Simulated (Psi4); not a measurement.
# PH (SMILES [PH]) at UMN15/def2-SVP (sweep point 6)

What is the vertical electron affinity of PH at UMN15/def2-SVP (sweep point 6)? 

The results are computed with Psi4 1.11.

4 further runs of the same task are left out: 4 set aside as unsound or not needed.

**What is known from experiment.**

The values here are for the free PH radical in the gas phase and its deuterated form PD, all taken from reference works. For the X ³Σ⁻ ground state, an equilibrium P–H bond length of 1.422 Å is tabulated [2]. Rotational analysis of the emission bands of ³¹P²H gives r₀ = 1.429 Å in the same state and 1.461 Å in the excited A ³Π state [3], so the bond lengthens by 0.032 Å on excitation. The r₀ values are effective lengths for the lowest vibrational level and include zero-point motion, which makes them longer than the equilibrium length by roughly 0.01 Å.

The rotational constants B₀, from the electronic emission spectrum, are 8.412 cm⁻¹ (X ³Σ⁻) and 8.025 cm⁻¹ (A ³Π) for ³¹P¹H, and 4.363 and 4.175 cm⁻¹ for the same two states of ³¹P²H [3]. Deuteration nearly halves B₀ because it almost doubles the reduced mass, while the drop from X to A in both isotopologues reflects the longer bond of the excited state. These constants also refer to the lowest vibrational level, and so lie slightly below the equilibrium constants.

The harmonic frequency ωₑ of the ground state is tabulated as 2380 cm⁻¹ [2], but this is an old value, and later measurements give about 2365 cm⁻¹. The electron affinity of the neutral radical is 1.03 eV [1].

Sources

[1] a printed reference work, on molecular dipole moments, polarizabilities and electron affinities
[2] a printed reference work, on ab initio calculations of small molecule properties
[3] a printed reference work, on spectroscopic constants of diatomic molecules

This is context; the session makes no direct comparison.

**1. The system as given**

PH has 2 atoms, charge 0, and is taken as a triplet. As SMILES, `[PH]`. The shape is that of a GFN2-xTB optimisation.

Bond lengths: P1–H2 1.399 Å.

**2. The energy at UMN15/def2-SVP (sweep point 6)**

File job.dat:

```
memory 1.6 GB

molecule geom {
  0 3
  P      0.00000000     0.00000000     0.00000000
  H      0.00000000     0.00000000     2.64385913
  units bohr
  symmetry c1
}

set basis def2-SVP
set reference uks
set puream true
set scf_type pk
set dft_radial_points 99
set dft_spherical_points 590
set maxiter 150

result, w = energy('mn15', return_wfn=True)
print_variables()
```

The run is started by

```
$ psi4 -i job.dat -o job.out -n 1
```

job.out:

```text
Psi4 1.11 release

   => Loading Basis Set <=

    Name: DEF2-SVP
    Role: ORBITAL
    Keyword: BASIS

         ---------------------------------------------------------
                                   SCF
                              UKS Reference
                        1 Threads,   1525 MiB Core
         ---------------------------------------------------------

  ==> Geometry <==

    Molecular point group: c1
    Full point group: C_inf_v

    Geometry (in Bohr), charge = 0, multiplicity = 3:

       Center              X                  Y                   Z               Mass
    ------------   -----------------  -----------------  -----------------  -----------------
         P            0.000000000000     0.000000000000    -0.083315046572    30.973761998420
         H            0.000000000000     0.000000000000     2.560544083428     1.007825032230

  Running in c1 symmetry.

  Rotational constants: A = ************  B =      8.82345  C =      8.82345 [cm^-1]
  Rotational constants: A = ************  B = 264520.43248  C = 264520.43248 [MHz]
  Nuclear repulsion =    5.673524670733875

  Charge       = 0
  Multiplicity = 3
  Electrons    = 16
  Nalpha       = 9
  Nbeta        = 7

  ==> Algorithm <==

  SCF Algorithm Type is PK.
  DIIS enabled.
  MOM disabled.
  Fractional occupation disabled.
  Guess Type is SAD.
  Energy threshold   = 1.00e-06
  Density threshold  = 1.00e-06
  Integral threshold = 1.00e-12

  ==> Primary Basis <==

  Basis Set: DEF2-SVP
    Blend: DEF2-SVP
    Number of shells: 11
    Number of basis functions: 23
    Number of Cartesian functions: 24
    Spherical Harmonics?: true
    Max angular momentum: 2

  ==> DFT Potential <==

   => LibXC <=

    Version 7.1.2

   => Composite Functional: MN15 <=

   MN15 Hybrid Meta-GGA Exchange-Correlation Functional

    Deriv               =              1
    GGA                 =           TRUE
    Meta                =           TRUE

    Exchange Hybrid     =           TRUE
    MP2 Hybrid          =          FALSE

   => Exchange Functionals <=

    1.0000   XC_HYB_MGGA_X_MN15

   => Exact (HF) Exchange <=

    0.4400               HF

   => Correlation Functionals <=

    1.0000   XC_MGGA_C_MN15

   => LibXC Density Thresholds  <==

    XC_MGGA_C_MN15:  1.00E-15
    XC_HYB_MGGA_X_MN15:  1.00E-15

   => Molecular Quadrature <=

    Radial Scheme          =       TREUTLER
    Pruning Scheme         =           NONE
    Nuclear Scheme         =       TREUTLER

    Blocking Scheme        =         OCTREE
    BS radius alpha        =              1
    Pruning alpha          =              1
    Radial Points          =             99
    Spherical Points       =            590
    Total Points           =         109805
    Total Blocks           =            875
    Max Points             =            256
    Max Functions          =             23
    Weights Tolerance      =       1.00E-15

  ==> Integral Setup <==

  Using in-core PK algorithm.
   Calculation information:
      Number of atoms:                   2
      Number of AO shells:              11
      Number of primitives:             23
      Number of atomic orbitals:        24
      Number of basis functions:        23

      Integral cutoff                 1.00e-12
      Number of threads:                 1

  Performing in-core PK
  Using 76452 doubles for integral storage.
  We computed 2211 shell quartets total.
  Whereas there are 2211 unique shell quartets.

  ==> DiskJK: Disk-Based J/K Matrices <==

    J tasked:                  Yes
    K tasked:                  Yes
    wK tasked:                  No
    Memory [MiB]:              968
    Schwarz Cutoff:          1E-12

  Cached 100.0% of DFT collocation blocks in 0.172 [GiB].

  Minimum eigenvalue in the overlap matrix is 4.7338008032E-02.
  Reciprocal condition number of the overlap matrix is 1.5103004752E-02.
    Using symmetric orthogonalization.

  ==> Pre-Iterations <==

  SCF Guess: Superposition of Atomic Densities via on-the-fly atomic UHF (no occupation information).

   -------------------------
    Irrep   Nso     Nmo
   -------------------------
     A         23      23
   -------------------------
    Total      23      23
   -------------------------

  ==> Iterations <==

                        Total Energy        Delta E     RMS |[F,P]|

   @UKS iter SAD:  -341.23554917782923   -3.41236e+02   0.00000e+00
   @UKS iter   1:  -341.60555722749177   -3.70008e-01   5.54374e-03 DIIS/ADIIS
   @UKS iter   2:  -341.61426978897725   -8.71256e-03   2.32871e-03 DIIS/ADIIS
   @UKS iter   3:  -341.61601010480922   -1.74032e-03   3.10804e-04 DIIS/ADIIS
   @UKS iter   4:  -341.61607765695152   -6.75521e-05   9.60090e-05 DIIS
   @UKS iter   5:  -341.61608470312029   -7.04617e-06   2.81438e-05 DIIS
   @UKS iter   6:  -341.61608521478104   -5.11661e-07   3.72145e-06 DIIS
   @UKS iter   7:  -341.61608522811457   -1.33335e-08   7.19280e-07 DIIS
  Energy and wave function converged.

  ==> Post-Iterations <==

   Electrons on quadrature grid:
      Nalpha   =    9.0000000011 ; deviation = 1.098e-09
      Nbeta    =    7.0000000015 ; deviation = 1.496e-09
      Ntotal   =   16.0000000026 ; deviation = 2.594e-09

   @Spin Contamination Metric:   8.451085065E-03
   @S^2 Expected:                2.000000000E+00
   @S^2 Observed:                2.008451085E+00
   @S   Expected:                1.000000000E+00
   @S   Observed:                1.000000000E+00

    Orbital Energies [Eh]
    ---------------------

    Alpha Occupied:

       1A    -76.098997     2A     -6.391384     3A     -4.752547
       4A     -4.752547     5A     -4.745993     6A     -0.644233
       7A     -0.376647     8A     -0.276849     9A     -0.276849

    Alpha Virtual:

      10A      0.091655    11A      0.260861    12A      0.386592
      13A      0.515483    14A      0.515483    15A      0.526828
      16A      0.526828    17A      0.527943    18A      0.527943
      19A      0.666660    20A      0.888607    21A      1.559671
      22A      1.559671    23A      2.161458

    Beta Occupied:

       1A    -76.091814     2A     -6.385884     3A     -4.743077
       4A     -4.743077     5A     -4.742858     6A     -0.578611
       7A     -0.344344

    Beta Virtual:

       8A     -0.069213     9A     -0.069213    10A      0.109251
      11A      0.313592    12A      0.395610    13A      0.591510
      14A      0.591510    15A      0.629526    16A      0.629526
      17A      0.659687    18A      0.680300    19A      0.680300
      20A      0.917306    21A      1.540343    22A      1.540343
      23A      2.074387

    Final Occupation by Irrep:
              A
    DOCC [     7 ]
    SOCC [     2 ]
    NA   [     9 ]
    NB   [     7 ]

  @UKS Final Energy:  -341.61608522811457

   => Energetics <=

    Nuclear Repulsion Energy =              5.6735246707338751
    One-Electron Energy =                -483.4324744273133092
    Two-Electron Energy =                 149.4536505092821130
    DFT Exchange-Correlation Energy =     -13.3107859808172133
    Empirical Dispersion Energy =           0.0000000000000000
    VV10 Nonlocal Energy =                  0.0000000000000000
    Total Energy =                       -341.6160852281145708

  UHF NO Occupations:
  HONO-2 :    7  A 1.9963820
  HONO-1 :    8  A 1.0000000
  HONO-0 :    9  A 1.0000000
  LUNO+0 :   10  A 0.0036180
  LUNO+1 :   11  A 0.0006130
  LUNO+2 :   12  A 0.0000007
  LUNO+3 :   13  A 0.0000002

Computation Completed

Properties will be evaluated at   0.000000,   0.000000,   0.000000 [a0]

Properties computed using the SCF density matrix

 Multipole Moments:

 ------------------------------------------------------------------------------------
     Multipole            Electronic (a.u.)      Nuclear  (a.u.)        Total (a.u.)
 ------------------------------------------------------------------------------------

 L = 1.  Multiply by 2.5417464519 to convert [e a0] to [Debye]
 Dipole X            :          0.0000000            0.0000000            0.0000000
 Dipole Y            :          0.0000000            0.0000000            0.0000000
 Dipole Z            :         -1.0594519            1.3108184            0.2513665
 Magnitude           :                                                    0.2513665

 ------------------------------------------------------------------------------------

	total time  =          3 seconds =       0.05 minutes

  Variable Map:
  ----------------------------------------------------------------------------
  "CURRENT ENERGY"              =>    -341.616085228115
  "CURRENT REFERENCE ENERGY"    =>    -341.616085228115
  "DD SOLVATION ENERGY"         =>       0.000000000000
  "DFT FUNCTIONAL TOTAL ENERGY" =>    -341.616085228115
  "DFT TOTAL ENERGY"            =>    -341.616085228115
  "DFT VV10 ENERGY"             =>       0.000000000000
  "DFT XC ENERGY"               =>     -13.310785980817
  "GRID ELECTRONS ALPHA"        =>       9.000000001098
  "GRID ELECTRONS BETA"         =>       7.000000001496
  "GRID ELECTRONS TOTAL"        =>      16.000000002594
  "NUCLEAR REPULSION ENERGY"    =>       5.673524670734
  "ONE-ELECTRON ENERGY"         =>    -483.432474427313
  "PCM POLARIZATION ENERGY"     =>       0.000000000000
  "PE ENERGY"                   =>       0.000000000000
  "SCF ITERATION ENERGY"        =>    -341.616085228115
  "SCF ITERATIONS"              =>       7.000000000000
  "SCF TOTAL ENERGY"            =>    -341.616085228115
  "TWO-ELECTRON ENERGY"         =>     149.453650509282
  "XC GRID RADIAL POINTS"       =>      99.000000000000
  "XC GRID SPHERICAL POINTS"    =>     590.000000000000
  "XC GRID TOTAL POINTS"        =>  109805.000000000000

  Array Variable Map:
  ----------------------------------------------------------------------------
  "CURRENT DIPOLE"              =>       0.000000000000 ... 0.251366500890 1 by 3
  "SCF DIPOLE"                  =>       0.000000000000 ... 0.251366500890 1 by 3
  "SCF TOTAL ENERGIES"          =>    -341.235549177829 ... -341.616085228115 1 by 8

    Psi4 run time: 0:00:02.69
```

Run time: 3.6 s. Hardware: 1 thread of Intel Xeon Platinum 8488C (Sapphire Rapids), shared host; peak memory 0.39 GiB.

(Continued in part 2 of 2.)
